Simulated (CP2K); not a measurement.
# IF (iodine monofluoride): revPBE-D3(BJ)/TZV2P-MOLOPT-PBE-GTH (core potential)

What is the vertical singlet–triplet gap of IF (iodine monofluoride) at revPBE-D3(BJ)/TZV2P-MOLOPT-PBE-GTH (core potential)? 

The calculation is run with CP2K 2026.2.

8 further runs of the same task are left out: 5 that didn't finish, 3 set aside as unsound or not needed.

**Experimental background.**

Q: How long is the bond?
A: Microwave spectroscopy gives an equilibrium distance rₑ of 1.9097813 ± 0.0000038 Å, a compiled value [4] that compares directly with the minimum of a calculated potential curve. An older compiled length, 1.906 Å [5], is about 0.004 Å shorter and is best set aside.

Q: How strong is the bond?
A: Reference works give a dissociation energy of 66.2 kcal/mol [6] and an experimental bond energy of 67.0 kcal/mol [7]. The calculated well depth should lie higher than a dissociation energy from the ground vibrational level by the zero-point energy, roughly 0.9 kcal/mol. Leaving out spin-orbit coupling raises the calculated bond energy by a further 7 kcal/mol or so, mainly because the free iodine atom is then not stabilised.

Q: What is the enthalpy of formation?
A: For the gas formed from the elements, compiled values are −94.8 ± 3.8 kJ/mol at 298 K [2] and a standard value of −22.86 kcal/mol [1]; these agree within the stated uncertainty. At 0 K they are −92.9 ± 3.8 kJ/mol [2] and −22.192 ± 0.9 kcal/mol [3], which are nearly identical once converted.

Q: How much energy removes an electron?
A: The compiled first ionization energy is 10.62 eV, from experimental work of 1984 [2]. Spin-orbit splitting of the cation's ²Π ground state lowers the first threshold by roughly 0.3 eV relative to a calculation without it.

Sources

[1] a printed reference work, on standard formation enthalpies of inorganic substances
[2] a printed reference work, on gas-phase ionization energies and ion formation enthalpies
[3] a printed reference work, on enthalpies of formation of small gas molecules
[4] a printed reference work, on nuclear moments and diatomic microwave bond lengths
[5] a printed reference work, on bond force constants and lengths of diatomic molecules
[6] a printed reference work, on thermodynamic properties of gaseous interhalogen compounds
[7] a printed reference work, on polar covalence and bond energies of gaseous halides

This is context; the session makes no direct comparison.

## Step 1: The molecule

The species is IF (2 atoms), meant as a singlet with charge 0. SMILES: `FI`. Geometry: the measured bond length.

Bond lengths: F1–I2 1.910 Å.

## Step 2: The energy at revPBE-D3(BJ)/TZV2P-MOLOPT-PBE-GTH (core potential)

File gas.inp:

```
&GLOBAL
 PROJECT gas
 RUN_TYPE ENERGY
 PRINT_LEVEL MEDIUM
&END GLOBAL

&FORCE_EVAL
 METHOD QS
 &DFT
  BASIS_SET_FILE_NAME BASIS_MOLOPT_UZH
  POTENTIAL_FILE_NAME POTENTIAL_UZH
  &QS
   METHOD GPW
   EPS_DEFAULT 1.0E-10
  &END QS
  &MGRID
   CUTOFF 400
   REL_CUTOFF 50
   NGRIDS 4
  &END MGRID
  ! no periodic images
  &POISSON
   PERIODIC NONE
   POISSON_SOLVER MULTIPOLE
  &END POISSON
  ! SCF settings
  &SCF
   SCF_GUESS ATOMIC
   EPS_SCF 1.0E-06
   MAX_SCF 80
   ADDED_MOS 10
   &DIAGONALIZATION
    ALGORITHM STANDARD
   &END DIAGONALIZATION
   &MIXING
    METHOD DIRECT_P_MIXING
    ALPHA 0.4
   &END MIXING
  &END SCF
  ! exchange and correlation
  &XC
   &XC_FUNCTIONAL
    &PBE
     PARAMETRIZATION REVPBE
    &END PBE
   &END XC_FUNCTIONAL
   &VDW_POTENTIAL
    POTENTIAL_TYPE PAIR_POTENTIAL
    &PAIR_POTENTIAL
     TYPE DFTD3(BJ)
     PARAMETER_FILE_NAME dftd3.dat
     REFERENCE_FUNCTIONAL revPBE
     R_CUTOFF 15
    &END PAIR_POTENTIAL
   &END VDW_POTENTIAL
  &END XC
  ! extra output
  &PRINT
   &MOMENTS
    PERIODIC F
    REFERENCE COM
    MAX_MOMENT 1
   &END MOMENTS
   &MO ON
    ENERGIES T
    OCCUPATION_NUMBERS T
    NDIGITS 6
    &EACH
     QS_SCF 0
    &END EACH
    ADD_LAST NUMERIC
   &END MO
   &HIRSHFELD OFF
   &END HIRSHFELD
  &END PRINT
 &END DFT
 ! atoms, cell and kinds
 &SUBSYS
  &CELL
   ABC 7 7 8.9
   PERIODIC NONE
  &END CELL
  &COORD
   F      3.500000     3.500000     3.495120
   I      3.500000     3.500000     5.404880
  &END COORD
  &KIND F
   BASIS_SET TZV2P-MOLOPT-PBE-GTH-q7
   POTENTIAL GTH-PBE-q7
  &END KIND
  &KIND I
   BASIS_SET TZV2P-MOLOPT-PBE-GTH-q7
   POTENTIAL GTH-PBE-q7
  &END KIND
 &END SUBSYS
&END FORCE_EVAL
```

Run with:

```sh
$ OMP_NUM_THREADS=1 cp2k.psmp -i gas.inp -o gas.out
```

The log of the run:

```text
CP2K| version string:                                       CP2K version 2026.2
[...]
 GLOBAL| Method name                                                        CP2K
[...]
 GLOBAL| Run type                                                         ENERGY
[...]
 DFT| Spin restricted Kohn-Sham (RKS) calculation                            RKS
 DFT| Multiplicity                                                             1
[...]
 DFT| Charge                                                                   0
[...]
 FUNCTIONAL| PBE:
[...]
 QS| Method:                                                                 GPW
[...]
 QS| Density cutoff [a.u.]:                                                200.0
[...]
 QS| Relative density cutoff [a.u.]:                                        25.0
[...]
                             - Atoms:                                          2
[...]
                             - Spherical basis functions:                     58
[...]
 Number of electrons:                                                         14
[...]
     1 P_Mix/Diag. 0.40E+00    0.6     1.39978742       -35.7334029029 -3.57E+01
[...]
    13 DIIS/Diag.  0.76E-06    0.6     0.00000046       -35.6991869580 -3.05E-12
  *** SCF run converged in    13 steps ***
[...]
  Overlap energy of the core charge distribution:               0.00000002411303
  Self energy of the core charge distribution:                -89.03656215345653
  Core Hamiltonian energy:                                     23.04936034223640
  Hartree energy:                                              37.21492763719156
  Exchange-correlation energy:                                 -6.92553464864106
  Dispersion energy:                                           -0.00137815946262
  Total energy:                                               -35.69918695801923
[...]
                     Mulliken Population Analysis
 #  Atom  Element  Kind  Atomic population                           Net charge
       1     F        1          7.322348                             -0.322348
       2     I        2          6.677652                              0.322348
 # Total charge                             14.000000                 -0.000000
[...]
  Dipole moment [Debye]
    X=  0.6863466E-11 Y=  0.6926297E-11 Z=  0.1639636E+01  Total=      1.6396364
 ENERGY| Total FORCE_EVAL ( QS ) energy [hartree]            -35.699186958019226
[...]
```

Run time: 8.7 s. Hardware: 1 thread of Arm Neoverse V1, shared host; peak memory 0.45 GiB.

## Step 3: The triplet at the same level

File run.inp:

```
&GLOBAL
  PROJECT_NAME run
  RUN_TYPE ENERGY
  PRINT_LEVEL MEDIUM
&END GLOBAL

&FORCE_EVAL
  METHOD QUICKSTEP
  &DFT
    BASIS_SET_FILE_NAME BASIS_MOLOPT_UZH
    POTENTIAL_FILE_NAME POTENTIAL_UZH
    MULTIPLICITY 3
    UNRESTRICTED_KOHN_SHAM T
    &QS
      METHOD GPW
      EPS_DEFAULT 1.0E-10
    &END QS
    # real-space grids
    &MGRID
      CUTOFF 400
      REL_CUTOFF 50
      NGRIDS 4
    &END MGRID
    &POISSON
      PERIODIC NONE
      POISSON_SOLVER MULTIPOLE
    &END POISSON
    &SCF
      SCF_GUESS ATOMIC
      EPS_SCF 1.0E-06
      MAX_SCF 40
      &OT
        MINIMIZER CG
        PRECONDITIONER FULL_SINGLE_INVERSE
        LINESEARCH 3PNT
      &END OT
      &OUTER_SCF
        EPS_SCF 1.0E-06
        MAX_SCF 10
      &END OUTER_SCF
    &END SCF
    # exchange and correlation
    &XC
      &XC_FUNCTIONAL
        &PBE
          PARAMETRIZATION REVPBE
        &END PBE
      &END XC_FUNCTIONAL
      &VDW_POTENTIAL
        POTENTIAL_TYPE PAIR_POTENTIAL
        &PAIR_POTENTIAL
          TYPE DFTD3(BJ)
          PARAMETER_FILE_NAME dftd3.dat
          REFERENCE_FUNCTIONAL revPBE
          R_CUTOFF 15
        &END PAIR_POTENTIAL
      &END VDW_POTENTIAL
    &END XC
    &PRINT
      &MOMENTS
        PERIODIC F
        REFERENCE COM
        MAX_MOMENT 1
      &END MOMENTS
      &MO_CUBES
        NLUMO 3
        NHOMO -1
        WRITE_CUBE F
      &END MO_CUBES
      &HIRSHFELD OFF
      &END HIRSHFELD
    &END PRINT
  &END DFT
  # atoms, cell and kinds
  &SUBSYS
    &CELL
      ABC 7 7 8.9
      PERIODIC NONE
    &END CELL
    &COORD
      UNIT bohr
      F      0.0000000     0.0000000     0.0000000
      I      0.0000000     0.0000000     3.6089215
    &END COORD
    &TOPOLOGY
      &CENTER_COORDINATES
      &END CENTER_COORDINATES
    &END TOPOLOGY
    &KIND F
      BASIS_SET TZV2P-MOLOPT-PBE-GTH-q7
      POTENTIAL GTH-PBE-q7
    &END KIND
    &KIND I
      BASIS_SET TZV2P-MOLOPT-PBE-GTH-q7
      POTENTIAL GTH-PBE-q7
    &END KIND
  &END SUBSYS
&END FORCE_EVAL
```

Run with:

```sh
$ OMP_NUM_THREADS=1 cp2k.psmp -i run.inp > run.out 2>&1
```

The log of the run:

```text
CP2K| version string:                                       CP2K version 2026.2
[...]
 GLOBAL| Method name                                                        CP2K
[...]
 GLOBAL| Run type                                                         ENERGY
[...]
 DFT| Spin unrestricted (spin-polarized) Kohn-Sham calculation               UKS
 DFT| Multiplicity                                                             3
[...]
 DFT| Charge                                                                   0
[...]
 FUNCTIONAL| PBE:
[...]
 QS| Method:                                                                 GPW
[...]
 QS| Density cutoff [a.u.]:                                                200.0
[...]
 QS| Relative density cutoff [a.u.]:                                        25.0
[...]
                             - Atoms:                                          2
[...]
                             - Spherical basis functions:                     58
[...]
 Number of electrons:                                                          8
[...]
     1 OT CG       0.64E-01    0.9     0.05734153       -35.2242913680 -3.52E+01
[...]
    18 OT CG       0.15E+00    1.0     0.00000068       -35.6269621586 -8.09E-11
  *** SCF run converged in    18 steps ***
[...]
  Overlap energy of the core charge distribution:               0.00000002411351
  Self energy of the core charge distribution:                -89.03656215345653
  Core Hamiltonian energy:                                     23.20201974770785
  Hartree energy:                                              37.15371566917032
  Exchange-correlation energy:                                 -6.94475728663363
  Dispersion energy:                                           -0.00137815951636
  Total energy:                                               -35.62696215861484
[...]
                     Mulliken Population Analysis
 #  Atom  Element  Kind  Atomic population (alpha,beta) Net charge  Spin moment
       1     F        1         3.787918     3.482623    -0.270541     0.305295
       2     I        2         4.212082     2.517377     0.270541     1.694705
 # Total charge and spin        8.000000     6.000000    -0.000000     2.000000
[...]
  Dipole moment [Debye]
    X= -0.4733137E-05 Y= -0.2254775E-05 Z=  0.1509112E+01  Total=      1.5091123
[...]
 HOMO - LUMO gap [eV] :    0.278872
 ENERGY| Total FORCE_EVAL ( QS ) energy [hartree]            -35.626962158614838
[...]
```

It took 2 min on 1 thread of Arm Neoverse V1, shared host; peak memory 0.55 GiB.

## Step 4: Summary of results

At revPBE-D3(BJ)/TZV2P-MOLOPT-PBE-GTH (core potential):

```
                                        quantity         value
                           singlet: total energy  -35.69919 Eh
                          singlet: dipole moment        1.64 D
                            singlet: HOMO energy      -6.63 eV
                            singlet: LUMO energy      -4.29 eV
                          singlet: HOMO–LUMO gap       2.35 eV
                      singlet: dispersion energy  -3.62 kJ/mol
                           triplet: total energy  -35.62696 Eh
                          triplet: dipole moment        1.51 D
     triplet: HOMO energy (highest over α and β)      -4.68 eV
                      triplet: dispersion energy  -3.62 kJ/mol
                                   triplet: ⟨S²⟩         2.003
vertical energy of the triplet above the singlet      1.965 eV
```

What this shows: At this shape the triplet lies 1.97 eV (190 kJ/mol) above the singlet.
